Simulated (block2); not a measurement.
# DMRG/STO-6G (start occupation bias 0.2) run of doublet H2Te+

Aim: a single-point energy of doublet H2Te+. 

Program for the calculation: block2 0.5.4.

2 further runs of the same task are left out: 2 set aside as unsound or not needed.

**Experimental background.**

Hydrogen telluride, H₂Te: measured properties of the free molecule

Q: How long is the Te–H bond?
A: Reference works give 1.653 Å for the gas, an r₀ value for the ground state from infrared spectroscopy [1], and 1.658 Å [5]. A third compiled figure, 169 pm [6], is old and too long; the usual length is about 1.66 Å. The two shorter values suit a general check of a computed geometry, but their 0.005 Å difference is not a fine test.

Q: What is the H–Te–H angle?
A: It is close to a right angle. Compiled values for the gas are 90.3° [2] and, for the r₀ structure, 90.2° [4]. An older value of 89.5 ± 1° [3] covers both within its uncertainty.

Q: What are the rotational constants?
A: For the ground vibrational level, a reference work lists A₀ = 6.248, B₀ = 6.097 and C₀ = 3.036 cm⁻¹ [4]. A₀ and B₀ differ by only 0.151 cm⁻¹, so the molecule is close to an oblate symmetric top.

Q: Where does the bending vibration lie?
A: The compiled value for ν₂ in the electronic ground state, X ¹A₁, is 860.79 cm⁻¹, from infrared spectroscopy of the gas [1]. This is an observed, anharmonic frequency; a calculated harmonic one should lie higher, by roughly 2 %.

Q: How much energy removes the first electron?
A: The first ionisation potential is 9.138 eV, a reference-work value taken from the limit of a Rydberg series in the ultraviolet absorption of the gas [1]. The matching calculated quantity is the energy difference between ion and molecule, not an orbital energy.

Sources

[1] a printed reference work, on molecular constants of electronic states of triatomic hydrides
[2] a printed reference work, on bond lengths and angles of gas-phase molecules
[3] a printed reference work, on bond angles and ionic crystal lattice energies
[4] a printed reference work, on rotational constants and geometry of small molecules
[5] a printed reference work, on equilibrium geometries of small hydride molecules
[6] a printed reference work, on bonding and hybridisation in main-group hydrides

The runs below aren't set against these values.

## 1. The structure to begin with

H2Te+: 3 atoms, total charge +1, spin state doublet. SMILES of the parent species: `[H][Te][H]`. Geometry: a GFN2-xTB relaxation, a rough one for these elements and not checked as a minimum. That shape belongs to the parent species and isn't relaxed for this state.

Bond lengths: Te1–H2 1.641 Å, Te1–H3 1.641 Å. Angles: H2–Te1–H3 87.9°.

## 2. A single-point energy at DMRG/STO-6G (start occupation bias 0.2)

integrals.py reads:

```python
from pyscf import ao2mo, gto, mcscf, scf
from pyscf.tools import fcidump

geom = "mol.xyz"
mol = gto.M(
    atom=geom,
    basis="sto-6g",
    charge=1,
    spin=1,
    verbose=3,
)
print("basis functions = %d" % (mol.nao))
mf = scf.ROHF(mol)
mf.conv_tol = 1e-10
mf.max_cycle = 200
mf.kernel()
if not mf.converged:
    mf = mf.newton().run(mf.mo_coeff, mf.mo_occ)
print("reference energy = %.10f" % (mf.e_tot))
# write the integrals of the correlated orbitals
cas = mcscf.CASCI(mf, 11, 17)
h1, ecore = cas.get_h1eff()
fcidump.from_integrals("FCIDUMP", h1, cas.get_h2eff(), 11, 17, nuc=ecore, ms=1)
# FCI check
ci = mcscf.CASCI(mf, 11, (9, 8))
ci.fix_spin_(ss=0.75)
ci.fcisolver.conv_tol = 1e-10
ci.fcisolver.max_cycle = 200
ci.kernel()
print("E(FCI) = %.10f" % (ci.e_tot))
```

block.conf reads:

```
sym c1
orbitals FCIDUMP
nelec 17
spin 1
irrep 1
occ 2 2 2 2 2 2 2 2 1 0 0
cbias 0.2
schedule
0 75 1E-09 1E-02
2 100 1E-09 1E-02
4 100 1E-10 0.0
end
maxiter 10
sweep_tol 1E-06
fiedler
mem 1g
num_thrds 1
prefix ./tmp
outputlevel 2
onepdm
```

Started as:

```bash
$ python integrals.py && block2main block.conf
```

Log:

```text
$ python integrals.py
basis functions = 29
converged SCF energy = -6581.62740486837
reference energy = -6581.6274048684
CASCI E = -6581.66961960256  E(CI) = -107.012272866796  S^2 = 0.7500000
E(FCI) = -6581.6696196026

$ block2main block.conf

********************************** INPUT START **********************************
sym                                                             c1
orbitals                                                   FCIDUMP
nelec                                                           17
spin                                                             1
irrep                                                            1
occ                                          2 2 2 2 2 2 2 2 1 0 0
cbias                                                          0.2
maxiter                                                         10
sweep_tol                                                    1E-06
fiedler
mem                                                             1g
num_thrds                                                        1
prefix                                                       ./tmp
outputlevel                                                      2
onepdm
schedule                  Sweep   0-   1 : Mmps =    75 Noise =      0.01 DavTol =     1e-09
                          Sweep   2-   3 : Mmps =   100 Noise =      0.01 DavTol =     1e-09
                          Sweep   4-   9 : Mmps =   100 Noise =         0 DavTol =     1e-10
********************************** INPUT END   **********************************

SPIN ADAPTED - REAL DOMAIN - DOUBLE PREC
qc mpo type =  QCTypes.Conventional
 UseMainStack = 0 MinDiskUsage = 1 MinMemUsage = 0 IBuf = 0 OBuf = 0
 FPCompression: prec = 1.00e-16 chunk = 1024
 IMain = 0 B / 66.8 MB DMain = 0 B / 343 MB ISeco = 0 B / 28.6 MB DSeco = 0 B / 515 MB
 OpenMP = 1 TBB = 0 BLIS = 0 MKL = GNU 2024.0.2 SeqType = Tasked AlignType = None MKLIntLen = 4
 THREADING = 2 layers : Global | Operator BatchedGEMM
 NUMBER : Global = 1 Operator = 1 Quanta = 0 MKL = 1
 COMPLEX = 1 SINGLE-PREC = 1 KSYMM = 0
using fiedler reorder =  [ 6  5 10  9  7  8  2  0  4  3  1]
read integral finished 0.016527557000017623
integral sym error =            0
MinMPOMemUsage =  False
MPS =  CCRRRRRRRRR 0 2 < N=17 S=1/2 PG=0 >
GS INIT MPS BOND DIMS =       1     3    10    32    60    78    80    76    45    15     4     1
pre-mpo memory usage =  168 MB
build mpo start ...
build mpo finished ... Tread = 0.000 Twrite = 0.000 T = 0.018
simpl mpo start ...
simpl mpo finished ... Tread = 0.000 Twrite = 0.000 T = 0.035
GS MPO BOND DIMS =      16    23    34    49    68    68    49    34    23    16     1
build 1pdm mpo 0.1209455700000035
build identity mpo 0.12248537599998599
memory usage =  176 MB
para mpo finished 0.12335301000007348
Environment initialization | Nsites =    11 | Center =     0
 INIT-R <-- Site =    8 ..  Bmem =   264 B Rmem =   264 B T = 0.00
 INIT-R <-- Site =    7 ..  Bmem = 3.13 KB Rmem = 3.13 KB T = 0.00
 INIT-R <-- Site =    6 ..  Bmem = 44.6 KB Rmem = 41.0 KB T = 0.01
 INIT-R <-- Site =    5 ..  Bmem =  545 KB Rmem =  226 KB T = 0.01
 INIT-R <-- Site =    4 ..  Bmem = 2.87 MB Rmem = 1.19 MB T = 0.04
 INIT-R <-- Site =    3 ..  Bmem = 5.31 MB Rmem =  535 KB T = 0.03
 INIT-R <-- Site =    2 ..  Bmem = 3.89 MB Rmem =  364 KB T = 0.03
 INIT-R <-- Site =    1 ..  Bmem = 2.64 MB Rmem = 86.5 KB T = 0.02
 INIT-R <-- Site =    0 ..  Bmem =  651 KB Rmem = 6.89 KB T = 0.01
Time init sweep =        0.145 | MaxBmem = 5.31 MB | MaxRmem =  535 KB
 | Tread = 0.000 | Twrite = 0.018 | Tfpread = 0.000 | Tfpwrite = 0.006 | data = 2.11 MB | cpsd = 1.61 MB | Tasync = 0.000

env init finished 0.28481661499995425

Sweep =    0 | Direction =  forward | Bond dimension =   75 | Noise =  1.00e-02 | Dav threshold =  1.00e-09
 --> Site =    0-   1 .. Mmps =    3 Ndav =  16 E =  -6579.1769171087 Error = 0.00e+00 FLOPS = 7.68e+07 Tdav = 0.00 T = 0.01
 --> Site =    1-   2 .. Mmps =   10 Ndav =  23 E =  -6580.9503600104 Error = 0.00e+00 FLOPS = 6.90e+08 Tdav = 0.01 T = 0.04
 --> Site =    2-   3 .. Mmps =   34 Ndav =  20 E =  -6581.6646678323 Error = 0.00e+00 FLOPS = 8.42e+08 Tdav = 0.10 T = 0.16
 --> Site =    3-   4 .. Mmps =   75 Ndav =  12 E =  -6581.6695706813 Error = 6.25e-09 FLOPS = 1.76e+09 Tdav = 0.08 T = 0.12
 --> Site =    4-   5 .. Mmps =   75 Ndav =   5 E =  -6581.6696158824 Error = 2.74e-08 FLOPS = 1.95e+09 Tdav = 0.07 T = 0.14
 --> Site =    5-   6 .. Mmps =   75 Ndav =   3 E =  -6581.6696195778 Error = 4.22e-07 FLOPS = 1.36e+09 Tdav = 0.03 T = 0.12
 --> Site =    6-   7 .. Mmps =   75 Ndav =   1 E =  -6581.6696195012 Error = 4.51e-09 FLOPS = 4.90e+08 Tdav = 0.00 T = 0.06
 --> Site =    7-   8 .. Mmps =   75 Ndav =   1 E =  -6581.6696194995 Error = 1.45e-12 FLOPS = 3.81e+08 Tdav = 0.00 T = 0.03
 --> Site =    8-   9 .. Mmps =   54 Ndav =   1 E =  -6581.6696194995 Error = 9.06e-17 FLOPS = 3.07e+08 Tdav = 0.00 T = 0.02
 --> Site =    9-  10 .. Mmps =   17 Ndav =   1 E =  -6581.6696194995 Error = 2.07e-16 FLOPS = 3.31e+08 Tdav = 0.00 T = 0.01
Time elapsed =      0.706 | E =   -6581.6696195778 | DW = 4.22367e-07
Time sweep =        0.706 | 396 MFLOP/SWP
 | Dmem = 1.02 MB (5%) | Imem = 42.1 KB (96%) | Hmem = 5.75 MB | Wmem = 30.4 KB | Pmem = 324 KB
 | Tread = 0.010 | Twrite = 0.015 | Tfpread = 0.009 | Tfpwrite = 0.007 | Tmporead = 0.000
 | data = 2.41 MB | cpsd = 1.65 MB | Tasync = 0.000
 | Trot = 0.020 | Tctr = 0.007 | Tint = 0.003 | Tmid = 0.017 | Tdctr = 0.004 | Tdiag = 0.010 | Tinfo = 0.007
 | Teff = 0.188 | Tprt = 0.031 | Teig = 0.304 | Tblk = 0.618 | Tmve = 0.087 | Tdm = 0.002 | Tsplt = 0.008 | Tsvd = 0.000 | Torth = 0.000

Sweep =    1 | Direction = backward | Bond dimension =   75 | Noise =  1.00e-02 | Dav threshold =  1.00e-09
 <-- Site =    9-  10 .. Mmps =    3 Ndav =   1 E =  -6581.6696194995 Error = 0.00e+00 FLOPS = 4.03e+08 Tdav = 0.00 T = 0.01
 <-- Site =    8-   9 .. Mmps =    9 Ndav =   1 E =  -6581.6696194995 Error = 0.00e+00 FLOPS = 8.40e+07 Tdav = 0.00 T = 0.04
 <-- Site =    7-   8 .. Mmps =   22 Ndav =   1 E =  -6581.6696194995 Error = 0.00e+00 FLOPS = 2.51e+08 Tdav = 0.00 T = 0.03
 <-- Site =    6-   7 .. Mmps =   42 Ndav =   2 E =  -6581.6696195013 Error = 1.15e-14 FLOPS = 3.13e+08 Tdav = 0.01 T = 0.08
 <-- Site =    5-   6 .. Mmps =   75 Ndav =   3 E =  -6581.6696195778 Error = 4.57e-11 FLOPS = 7.22e+08 Tdav = 0.05 T = 0.15
 <-- Site =    4-   5 .. Mmps =   75 Ndav =   2 E =  -6581.6696195958 Error = 5.44e-09 FLOPS = 1.57e+09 Tdav = 0.03 T = 0.14
 <-- Site =    3-   4 .. Mmps =   75 Ndav =   2 E =  -6581.6696195917 Error = 5.08e-08 FLOPS = 1.17e+09 Tdav = 0.02 T = 0.07
 <-- Site =    2-   3 .. Mmps =   75 Ndav =   2 E =  -6581.6696195463 Error = 2.06e-07 FLOPS = 8.03e+08 Tdav = 0.01 T = 0.05
 <-- Site =    1-   2 .. Mmps =   75 Ndav =   2 E =  -6581.6696194017 Error = 7.37e-10 FLOPS = 6.78e+08 Tdav = 0.00 T = 0.04
 <-- Site =    0-   1 .. Mmps =   18 Ndav =   1 E =  -6581.6696194016 Error = 2.73e-18 FLOPS = 5.36e+08 Tdav = 0.00 T = 0.02
Time elapsed =      1.340 | E =   -6581.6696195958 | DE = -1.80e-08 | DW = 2.06081e-07
Time sweep =        0.634 | 118 MFLOP/SWP
 | Dmem = 1.16 MB (5%) | Imem = 41.0 KB (97%) | Hmem = 5.44 MB | Wmem = 31.2 KB | Pmem = 328 KB
 | Tread = 0.010 | Twrite = 0.019 | Tfpread = 0.009 | Tfpwrite = 0.013 | Tmporead = 0.000
 | data = 2.10 MB | cpsd = 1.60 MB | Tasync = 0.000
 | Trot = 0.038 | Tctr = 0.006 | Tint = 0.002 | Tmid = 0.016 | Tdctr = 0.007 | Tdiag = 0.014 | Tinfo = 0.007
 | Teff = 0.223 | Tprt = 0.056 | Teig = 0.131 | Tblk = 0.538 | Tmve = 0.095 | Tdm = 0.002 | Tsplt = 0.013 | Tsvd = 0.000 | Torth = 0.000

Sweep =    2 | Direction =  forward | Bond dimension =  100 | Noise =  1.00e-02 | Dav threshold =  1.00e-09
 --> Site =    0-   1 .. Mmps =    3 Ndav =   1 E =  -6581.6696194016 Error = 0.00e+00 FLOPS = 4.11e+08 Tdav = 0.00 T = 0.02
 --> Site =    1-   2 .. Mmps =   10 Ndav =   1 E =  -6581.6696194016 Error = 0.00e+00 FLOPS = 5.66e+08 Tdav = 0.00 T = 0.03
 --> Site =    2-   3 .. Mmps =   34 Ndav =   3 E =  -6581.6696195462 Error = 0.00e+00 FLOPS = 9.89e+08 Tdav = 0.01 T = 0.04
 --> Site =    3-   4 .. Mmps =   97 Ndav =   3 E =  -6581.6696195918 Error = 2.69e-15 FLOPS = 1.30e+09 Tdav = 0.02 T = 0.06
 --> Site =    4-   5 .. Mmps =  100 Ndav =   2 E =  -6581.6696196023 Error = 4.10e-09 FLOPS = 1.71e+09 Tdav = 0.04 T = 0.11
 --> Site =    5-   6 .. Mmps =  100 Ndav =   2 E =  -6581.6696196000 Error = 1.31e-07 FLOPS = 1.45e+09 Tdav = 0.03 T = 0.13
 --> Site =    6-   7 .. Mmps =  100 Ndav =   1 E =  -6581.6696195447 Error = 2.47e-09 FLOPS = 5.80e+08 Tdav = 0.01 T = 0.10
 --> Site =    7-   8 .. Mmps =  100 Ndav =   1 E =  -6581.6696195438 Error = 1.14e-12 FLOPS = 5.49e+08 Tdav = 0.00 T = 0.04
 --> Site =    8-   9 .. Mmps =   60 Ndav =   1 E =  -6581.6696195438 Error = 9.06e-16 FLOPS = 5.15e+08 Tdav = 0.00 T = 0.08
 --> Site =    9-  10 .. Mmps =   17 Ndav =   1 E =  -6581.6696195438 Error = 3.69e-16 FLOPS = 3.66e+08 Tdav = 0.00 T = 0.01
Time elapsed =      1.968 | E =   -6581.6696196023 | DE = -6.51e-09 | DW = 1.30528e-07
Time sweep =        0.628 | 140 MFLOP/SWP
 | Dmem = 1.73 MB (3%) | Imem = 41.2 KB (96%) | Hmem = 5.91 MB | Wmem = 34.1 KB | Pmem = 372 KB
 | Tread = 0.009 | Twrite = 0.022 | Tfpread = 0.008 | Tfpwrite = 0.019 | Tmporead = 0.000
 | data = 4.02 MB | cpsd = 2.72 MB | Tasync = 0.000
 | Trot = 0.031 | Tctr = 0.009 | Tint = 0.005 | Tmid = 0.023 | Tdctr = 0.005 | Tdiag = 0.012 | Tinfo = 0.006
 | Teff = 0.212 | Tprt = 0.042 | Teig = 0.108 | Tblk = 0.513 | Tmve = 0.114 | Tdm = 0.002 | Tsplt = 0.017 | Tsvd = 0.000 | Torth = 0.000

Sweep =    3 | Direction = backward | Bond dimension =  100 | Noise =  1.00e-02 | Dav threshold =  1.00e-09
 <-- Site =    9-  10 .. Mmps =    3 Ndav =   1 E =  -6581.6696195438 Error = 0.00e+00 FLOPS = 3.77e+08 Tdav = 0.00 T = 0.01
 <-- Site =    8-   9 .. Mmps =    9 Ndav =   1 E =  -6581.6696195438 Error = 0.00e+00 FLOPS = 6.23e+08 Tdav = 0.00 T = 0.03
 <-- Site =    7-   8 .. Mmps =   22 Ndav =   1 E =  -6581.6696195438 Error = 0.00e+00 FLOPS = 5.06e+08 Tdav = 0.00 T = 0.04
 <-- Site =    6-   7 .. Mmps =   45 Ndav =   2 E =  -6581.6696195449 Error = 0.00e+00 FLOPS = 8.20e+08 Tdav = 0.01 T = 0.05
 <-- Site =    5-   6 .. Mmps =  100 Ndav =   3 E =  -6581.6696196001 Error = 2.90e-12 FLOPS = 1.68e+09 Tdav = 0.04 T = 0.11
 <-- Site =    4-   5 .. Mmps =  100 Ndav =   2 E =  -6581.6696196025 Error = 2.76e-10 FLOPS = 9.44e+08 Tdav = 0.08 T = 0.22
 <-- Site =    3-   4 .. Mmps =  100 Ndav =   1 E =  -6581.6696196016 Error = 8.82e-09 FLOPS = 7.20e+08 Tdav = 0.02 T = 0.15
 <-- Site =    2-   3 .. Mmps =  100 Ndav =   1 E =  -6581.6696195971 Error = 2.07e-08 FLOPS = 9.46e+08 Tdav = 0.01 T = 0.15
 <-- Site =    1-   2 .. Mmps =   90 Ndav =   1 E =  -6581.6696195911 Error = 1.01e-14 FLOPS = 1.68e+08 Tdav = 0.01 T = 0.10
 <-- Site =    0-   1 .. Mmps =   18 Ndav =   1 E =  -6581.6696195911 Error = 1.33e-18 FLOPS = 6.18e+08 Tdav = 0.00 T = 0.04
Time elapsed =      2.868 | E =   -6581.6696196025 | DE = -2.50e-10 | DW = 2.06823e-08
Time sweep =        0.900 | 160 MFLOP/SWP
 | Dmem = 2.01 MB (3%) | Imem = 42.1 KB (96%) | Hmem = 9.21 MB | Wmem = 37.9 KB | Pmem = 437 KB
 | Tread = 0.013 | Twrite = 0.028 | Tfpread = 0.010 | Tfpwrite = 0.018 | Tmporead = 0.000
 | data = 3.54 MB | cpsd = 2.68 MB | Tasync = 0.000
 | Trot = 0.088 | Tctr = 0.008 | Tint = 0.002 | Tmid = 0.022 | Tdctr = 0.004 | Tdiag = 0.010 | Tinfo = 0.009
 | Teff = 0.296 | Tprt = 0.049 | Teig = 0.165 | Tblk = 0.716 | Tmve = 0.182 | Tdm = 0.002 | Tsplt = 0.018 | Tsvd = 0.000 | Torth = 0.000

Sweep =    4 | Direction =  forward | Bond dimension =  100 | Noise =  0.00e+00 | Dav threshold =  1.00e-10
 --> Site =    0-   1 .. Mmps =    3 Ndav =   2 E =  -6581.6696195912 Error = 0.00e+00 FLOPS = 5.92e+08 Tdav = 0.00 T = 0.01
 --> Site =    1-   2 .. Mmps =   10 Ndav =   2 E =  -6581.6696195913 Error = 0.00e+00 FLOPS = 8.84e+08 Tdav = 0.00 T = 0.04
 --> Site =    2-   3 .. Mmps =   28 Ndav =   3 E =  -6581.6696195971 Error = 7.39e-15 FLOPS = 1.09e+09 Tdav = 0.01 T = 0.08
 --> Site =    3-   4 .. Mmps =   50 Ndav =   3 E =  -6581.6696196016 Error = 9.27e-15 FLOPS = 1.52e+09 Tdav = 0.03 T = 0.12
 --> Site =    4-   5 .. Mmps =   63 Ndav =   2 E =  -6581.6696196025 Error = 8.97e-15 FLOPS = 1.38e+09 Tdav = 0.05 T = 0.21
 --> Site =    5-   6 .. Mmps =   80 Ndav =   1 E =  -6581.6696196025 Error = 2.46e-14 FLOPS = 1.40e+09 Tdav = 0.02 T = 0.19
 --> Site =    6-   7 .. Mmps =   63 Ndav =   2 E =  -6581.6696196026 Error = 1.44e-14 FLOPS = 1.40e+09 Tdav = 0.02 T = 0.14
 --> Site =    7-   8 .. Mmps =   35 Ndav =   1 E =  -6581.6696196026 Error = 9.07e-16 FLOPS = 1.41e+08 Tdav = 0.02 T = 0.09
 --> Site =    8-   9 .. Mmps =   14 Ndav =   1 E =  -6581.6696196026 Error = 2.03e-16 FLOPS = 4.02e+08 Tdav = 0.00 T = 0.03
 --> Site =    9-  10 .. Mmps =    4 Ndav =   1 E =  -6581.6696196026 Error = 2.15e-16 FLOPS = 3.98e+07 Tdav = 0.00 T = 0.05
Time elapsed =      3.826 | E =   -6581.6696196026 | DE = -3.59e-11 | DW = 2.45804e-14
Time sweep =        0.958 | 173 MFLOP/SWP
 | Dmem = 1.30 MB (5%) | Imem = 41.0 KB (97%) | Hmem = 8.85 MB | Wmem = 35.8 KB | Pmem = 0 B
 | Tread = 0.025 | Twrite = 0.014 | Tfpread = 0.024 | Tfpwrite = 0.012 | Tmporead = 0.000
 | data = 1.61 MB | cpsd = 1.01 MB | Tasync = 0.000
 | Trot = 0.014 | Tctr = 0.013 | Tint = 0.006 | Tmid = 0.056 | Tdctr = 0.008 | Tdiag = 0.009 | Tinfo = 0.006
 | Teff = 0.400 | Tprt = 0.000 | Teig = 0.150 | Tblk = 0.785 | Tmve = 0.172 | Tdm = 0.001 | Tsplt = 0.006 | Tsvd = 0.000 | Torth = 0.000

Final canonical form =  LLLLLLLLLLC 9
DMRG Energy = -6581.669619602559578
npdm string = ['(C+D)0']

Build NPDM MPO | Nsites =    11 | Nmaxops =  2 | SymbolFree = T | Cutoff = 0.00e+00
 Site =     0 /    11 .. L =        4 R =        1 M =            0 Tmid = 0.000 T = 0.000
 Site =     1 /    11 .. L =        4 R =       21 M =           21 Tmid = 0.000 T = 0.000
 Site =     2 /    11 .. L =        4 R =       19 M =           19 Tmid = 0.000 T = 0.000
 Site =     3 /    11 .. L =        4 R =       17 M =           17 Tmid = 0.000 T = 0.000
 Site =     4 /    11 .. L =        4 R =       15 M =           15 Tmid = 0.000 T = 0.000
 Site =     5 /    11 .. L =        4 R =       13 M =           13 Tmid = 0.000 T = 0.000
 Site =     6 /    11 .. L =        4 R =       11 M =           11 Tmid = 0.000 T = 0.000
 Site =     7 /    11 .. L =        4 R =        9 M =            9 Tmid = 0.000 T = 0.000
 Site =     8 /    11 .. L =        4 R =        7 M =            7 Tmid = 0.000 T = 0.000
 Site =     9 /    11 .. L =        4 R =        5 M =            5 Tmid = 0.000 T = 0.000
 Site =    10 /    11 .. L =        1 R =        4 M =            4 Tmid = 0.000 T = 0.000
Ttotal =      0.000

Environment initialization | Nsites =    11 | Center =     9
 INIT-L --> Site =    1 ..  Bmem =    80 B Rmem =    80 B T = 0.00
 INIT-L --> Site =    2 ..  Bmem =    80 B Rmem =   640 B T = 0.00
 INIT-L --> Site =    3 ..  Bmem =   640 B Rmem = 4.59 KB T = 0.00
 INIT-L --> Site =    4 ..  Bmem = 4.59 KB Rmem = 16.7 KB T = 0.00
 INIT-L --> Site =    5 ..  Bmem = 16.7 KB Rmem = 24.2 KB T = 0.00
 INIT-L --> Site =    6 ..  Bmem = 24.2 KB Rmem = 40.5 KB T = 0.00
 INIT-L --> Site =    7 ..  Bmem = 40.5 KB Rmem = 24.3 KB T = 0.00
 INIT-L --> Site =    8 ..  Bmem = 24.3 KB Rmem = 7.41 KB T = 0.00
 INIT-L --> Site =    9 ..  Bmem = 7.41 KB Rmem = 1.16 KB T = 0.00
Time init sweep =        0.021 | MaxBmem = 40.5 KB | MaxRmem = 24.3 KB
 | Tread = 0.000 | Twrite = 0.008 | Tfpread = 0.000 | Tfpwrite = 0.001 | data = 120 KB | cpsd = 74.8 KB | Tasync = 0.000

Expectation | Direction = backward | BRA bond dimension =  100 | KET bond dimension =  100
 <-- Site =    9-  10 .. Nterms =            4 Error =  0.000000000000/ 0.000000000000 FLOPS = 2.18e+06 Tmult = 0.00 T = 0.02
 <-- Site =    8-   9 .. Nterms =            5 Error =  0.000000000000/ 0.000000000000 FLOPS = 4.46e+07 Tmult = 0.00 T = 0.04
 <-- Site =    7-   8 .. Nterms =            7 Error =  0.000000000000/ 0.000000000000 FLOPS = 3.02e+08 Tmult = 0.00 T = 0.03
 <-- Site =    6-   7 .. Nterms =            9 Error =  0.000000000000/ 0.000000000000 FLOPS = 1.20e+09 Tmult = 0.00 T = 0.05
 <-- Site =    5-   6 .. Nterms =           11 Error =  0.000000000000/ 0.000000000000 FLOPS = 1.44e+09 Tmult = 0.00 T = 0.02
 <-- Site =    4-   5 .. Nterms =           13 Error =  0.000000000000/ 0.000000000000 FLOPS = 1.34e+09 Tmult = 0.00 T = 0.03
 <-- Site =    3-   4 .. Nterms =           15 Error =  0.000000000000/ 0.000000000000 FLOPS = 6.41e+08 Tmult = 0.00 T = 0.04
 <-- Site =    2-   3 .. Nterms =           17 Error =  0.000000000000/ 0.000000000000 FLOPS = 5.65e+08 Tmult = 0.00 T = 0.04
 <-- Site =    1-   2 .. Nterms =           19 Error =  0.000000000000/ 0.000000000000 FLOPS = 2.97e+08 Tmult = 0.00 T = 0.06
 <-- Site =    0-   1 .. Nterms =           21 Error =  0.000000000000/ 0.000000000000 FLOPS = 1.42e+08 Tmult = 0.00 T = 0.02
Time elapsed =      0.346
Time sweep =        0.346 | 4.78 MFLOP/SWP
 | Dmem = 208 KB (15%) | Imem = 8.64 KB (93%) | Hmem = 2.02 MB | Wmem = 32.9 KB | MaxBmem = 175 KB | MaxRmem = 168 KB
 | Tread = 0.003 | Twrite = 0.034 | Tfpread = 0.003 | Tfpwrite = 0.025 | data = 735 KB | cpsd = 537 KB | Tasync = 0.000
 | Trot = 0.026 | Tctr = 0.000 | Tint = 0.000 | Tmid = 0.000 | Tdctr = 0.000 | Tdiag = 0.001 | Tinfo = 0.004
 | Teff = 0.029 | Texpt = 0.008 | Tblk = 0.270 | Tmve = 0.075

NPDM Sorting | Nsites =    11 | Nmaxops =  2 | DotSite = 2 | SymbolFree = T | Compressed = T | LowMem = F | Mem = 968 B
 Site =     0 ..  T = 0.000
 Site =     1 ..  T = 0.000
 Site =     2 ..  T = 0.000
 Site =     3 ..  T = 0.000
 Site =     4 ..  T = 0.000
 Site =     5 ..  T = 0.000
 Site =     6 ..  T = 0.000
 Site =     7 ..  T = 0.000
 Site =     8 ..  T = 0.000
 Site =     9 ..  T = 0.000
Ttotal =      0.000

DMRG OCC =   2.000 2.000 2.000 2.000 2.000 1.983 1.957 1.981 1.000 0.046 0.032
```

Run time: 13 s. Hardware: 1 thread of Intel Xeon at 2.50GHz (Skylake/Cascade Lake), shared host; peak memory 0.19 GiB.

## 3. Results

At DMRG/STO-6G (start occupation bias 0.2), 18 core orbitals frozen:

```
    quantity           value
total energy  -6581.66962 Eh
```

**Reading.** Relativity is left out although the molecule holds a heavy atom.
